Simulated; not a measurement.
# SiH3Br (SMILES [SiH3]Br) at 6 levels

Aim: a comparison of 6 runs (UHF/STO-3G, PBE0/STO-3G, UB3LYP/STO-3G, UPBE/STO-3G, r2SCAN/STO-3G, CCSDT(Q)/STO-3G) of SiH3Br. 

The results are computed with an electronic-structure code.

56 further runs of the same task are left out: 6 that didn't finish, 50 set aside as unsound or not needed.

**What is known from experiment.**

All values here refer to gaseous SiH₃Br and are taken from reference compilations.

Microwave spectroscopy gives the Si–Br bond length. One compilation lists 2.210 Å [4]; another lists 2.209 Å [3], an old value that is labelled as an equilibrium length but is probably an effective one. An effective length includes zero-point motion and would normally exceed the minimum-energy distance by a few thousandths of an ångström, more than the difference between the two entries.

Four of the molecule's six fundamentals, all from vibrational spectroscopy, are given here. The two Si–H stretches nearly coincide, with the symmetric ν₁ (a₁) at 2200 cm⁻¹ and the degenerate ν₄ (e) at 2196 cm⁻¹ [2]. The symmetric SiH₃ deformation ν₂ (a₁) lies at 930 cm⁻¹, and the Si–Br stretch ν₃ (a₁) at 430 cm⁻¹ [2]. These are observed transitions, not harmonic frequencies. Anharmonicity matters most for the Si–H stretches, whose harmonic wavenumbers lie higher by roughly 80 cm⁻¹, far more than the separation of ν₁ and ν₄.

Gas-phase measurement of the electric dipole moment gives a total of 1.33 ± 0.03 D [1].

Photoelectron spectroscopy of the gas gives a Si 2p binding energy of 108.0 eV [5], quoted as one energy for the 2p level as a whole.

Sources

[1] a printed reference work, on gas-phase electric dipole moments of inorganic molecules
[2] a printed reference work, on vibrational frequencies of small polyatomic molecules
[3] a printed reference work, on microwave rotational spectra and molecular bond lengths
[4] a printed reference work, on gas-phase molecular structures of inorganic molecules
[5] a printed reference work, on core-level binding energies from photoelectron spectroscopy

This is context; the session makes no direct comparison.

## Step 1: Starting point

The species is SiH3Br (5 atoms), meant as a singlet with charge 0. As SMILES, `[SiH3]Br`. The H3–Si1 distance was set to 2.221 Å, away from the relaxed value. At this shape a bond of the SMILES string is far longer than usual.

Bond lengths: Si1–Br2 2.219 Å, Si1–H4 1.481 Å, Si1–H5 1.481 Å. Angles: Br2–Si1–H4 108.4°, Br2–Si1–H5 108.4°, H4–Si1–H5 110.5°. A long bond or contact: Si1–H3 2.221 Å.

## Step 2: The energy at UHF/STO-3G (run 1)

Contents of molecule.yaml:

```yaml
crystal:
  periodic: [false, false, false]
  atoms:
    - {symbol: Si, position_ang: [0.311170, 0.136739, -0.618786]}
    - {symbol: Br, position_ang: [2.311610, -0.624491, -0.032316]}
    - {symbol: H, position_ang: [-1.064550, -0.105170, 1.107850]}
    - {symbol: H, position_ang: [-0.166960, -0.650711, -1.777836]}
    - {symbol: H, position_ang: [0.443080, 1.566199, -0.981176]}
basis:
  gaussian:
    orbitals: STO-3G
magnetization:
  spin_polarized: true
hamiltonian:
  xc: hf
accuracy: high
```

On the command line:

```sh
$ dft run molecule.yaml --threads 1 --pin off --max-ram 3480MiB --events-out events.jsonl --progress --plain --runs-dir runs
```

The log of the run:

```text
Warning: RAYON_NUM_THREADS=1 ignored (pool sized by the plan → 1); use --threads N
Functional definition: HF
  name "HF"
  exchange = exact_x
  correlation = 0
440 factors; integrals over basis functions are off by at most 1.1e-8 eV
mean field evaluation 1: about -77058.0767 eV, gradient 1.3e1 eV
mean field evaluation 2: about -77058.0874 eV, gradient 1.2e1 eV
mean field evaluation 4: about -77059.9714 eV, gradient 5.6e-1 eV
mean field evaluation 8: about -77059.9741 eV, gradient 4.4e-6 eV
mean field evaluation 16: about -77060.5536 eV, gradient 3.5e-2 eV
mean field evaluation 32: about -77060.5402 eV, gradient 1.9e-4 eV
mean field -77060.54024778 eV, -2831.9226205956 hartree, gradient 2.6e-8 eV, S^2 0.568352; 3 other end points of the search recorded, 0 dependent functions left out
reference -77060.54024778 eV, -2831.9226205956 hartree; 26, 26 occupied and 4, 4 virtual orbitals, 440 factors
Total energy: -77060.54024778 eV, -2831.9226205956 hartree
```

Run time: 0.52 s. Hardware: 1 thread of Arm Neoverse V1, shared host.

## Step 3: The energy at PBE0/STO-3G (run 2)

Contents of job.yaml:

```yaml
crystal:
  periodic: [false, false, false]
  atoms:
    - {symbol: Si, position_ang: [0.311170, 0.136739, -0.618786]}
    - {symbol: Br, position_ang: [2.311610, -0.624491, -0.032316]}
    - {symbol: H, position_ang: [-1.064550, -0.105170, 1.107850]}
    - {symbol: H, position_ang: [-0.166960, -0.650711, -1.777836]}
    - {symbol: H, position_ang: [0.443080, 1.566199, -0.981176]}
basis:
  gaussian: {orbitals: STO-3G}
hamiltonian: {xc: {name: PBE0}}
accuracy: high
```

On the command line:

```sh
$ dft run job.yaml --threads 1 --pin off --max-ram 3480MiB --events-out events.jsonl --progress --plain --runs-dir runs
```

The log of the run:

```text
Warning: RAYON_NUM_THREADS=1 ignored (pool sized by the plan → 1); use --threads N
Functional definition: PBE0
  name "PBE0"
  parameter a = 0.25
  parameter kappa = 0.804
  parameter beta = 0.06672455060314922
  exchange = (1 - a)*pbe_x(kappa = kappa, mu = beta*pi^2/3) + a*exact_x
  correlation = pbe_c(beta = beta)
440 factors; integrals over basis functions are off by at most 1.1e-8 eV
mean field evaluation 1: about -77101.2498 eV, gradient 2.3e1 eV
mean field evaluation 2: about -77099.2087 eV, gradient 2.8e1 eV
mean field evaluation 4: about -77103.8390 eV, gradient 4.2e-1 eV
mean field evaluation 8: about -77103.7863 eV, gradient 2.6e-3 eV
mean field evaluation 16: about -77103.7863 eV, gradient 5.8e-9 eV
mean field -77103.78630777 eV, -2833.5118839870 hartree, gradient 5.7e-9 eV, S^2 0.000000; 0 other end points of the search recorded, 0 dependent functions left out
reference -77103.78630912 eV, -2833.5118840366 hartree; 26, 26 occupied and 4, 4 virtual orbitals, 440 factors
Total energy: -77103.78630912 eV, -2833.5118840366 hartree
```

Run time: 1.5 s. Hardware: 1 thread of Arm Neoverse V1, shared host; peak memory 0.1 GiB.

Runs 3 to 5 aren't shown in full; the table further down has their settings and results.

## Step 4: The energy at CCSDT(Q)/STO-3G (run 6)

Contents of input.yaml:

```yaml
crystal:
  periodic: [false, false, false]
  atoms:
    - {symbol: Si, position_ang: [0.311170, 0.136739, -0.618786]}
    - {symbol: Br, position_ang: [2.311610, -0.624491, -0.032316]}
    - {symbol: H, position_ang: [-1.064550, -0.105170, 1.107850]}
    - {symbol: H, position_ang: [-0.166960, -0.650711, -1.777836]}
    - {symbol: H, position_ang: [0.443080, 1.566199, -0.981176]}
basis:
  gaussian: {orbitals: STO-3G}
accuracy: high
scf: {omitted_lower_state_checks: [cluster_reference, increment]}
correlation: {method: ccsdt_q, frozen_orbitals: {Br: 9, H: 0, Si: 5}}
```

On the command line:

```sh
$ dft run input.yaml --threads 1 --pin off --max-ram 3480MiB --events-out events.jsonl --progress --plain --runs-dir runs
```

The log of the run, cut to the lines that bear on the results:

```text
Warning: RAYON_NUM_THREADS=1 ignored (pool sized by the plan → 1); use --threads N
[... 2 set-up lines as earlier in the session ...]
[...]
440 factors; integrals over basis functions are off by at most 1.1e-8 eV
[...]
mean field -77059.97413435 eV, -2831.9018163110 hartree, gradient 8.1e-8 eV, S^2 0.000000; 0 other end points of the search recorded, 0 dependent functions left out; unrestricted orbitals would lower it
14 core orbitals not correlated: weight in the atoms' cores, before any rotation towards them, 1.000 or more for the frozen orbitals, at most 0.000 for the correlated occupied ones
reference -77059.97413435 eV, -2831.9018163110 hartree; 12, 12 occupied and 4, 4 virtual orbitals, 440 factors
second order -1.88426995 eV of doubles, -0.00000000 eV of singles
cycle   1  -2.52153319 eV  change   -6.4e-1 eV  update   9.7e-2
[...]
cycle  26  -3.02846219 eV  change   5.5e-10 eV  update   1.0e-9
perturbative correction -0.00125394 eV, -0.0000460816 hartree
Total energy: -77063.00385049 eV, -2832.0131563253 hartree
Checks for a lower state left out: cluster_reference, increment
```

Wall time 1.4 s (1 thread of Arm Neoverse V1, shared host); peak memory 0.11 GiB.

## Step 5: Overview of the runs

| run | level | frozen core orbitals | energy (Eh) | wall time |
| --- | --- | --- | --- | --- |
| 1 | UHF/STO-3G | – | -2831.922621 | 0.52 s |
| 2 | PBE0/STO-3G | – | -2833.511884 | 1.5 s |
| 3 | UB3LYP/STO-3G | – | -2833.849283 | 2.7 s |
| 4 | UPBE/STO-3G | – | -2833.252025 | 2.5 s |
| 5 | r2SCAN/STO-3G | – | -2833.922450 | 3.6 s |
| 6 | CCSDT(Q)/STO-3G | 14 | -2832.013156 | 1.4 s |

## Step 6: Results

| quantity | value |
| --- | --- |
| run 6: total energy | -2832.01316 Eh |
| run 6: correlation energy (14 core orbitals frozen) | -111.3 mEh |
| run 6: T1 diagnostic | 0.006 |

What this shows: Totals of different functionals can't be ranked against each other. In run 6 the log says that unrestricted orbitals would lower the reference, so the values rest on an unstable closed-shell determinant (other closed-shell runs at this shape may share the fault). In runs 1, 2, 3, 4, 5, 6 the basis is minimal, so the values are rough. Spin contamination of the reference: run 1 ⟨S²⟩ = 0.57. All runs together took 12 s, the longest 3.6 s.
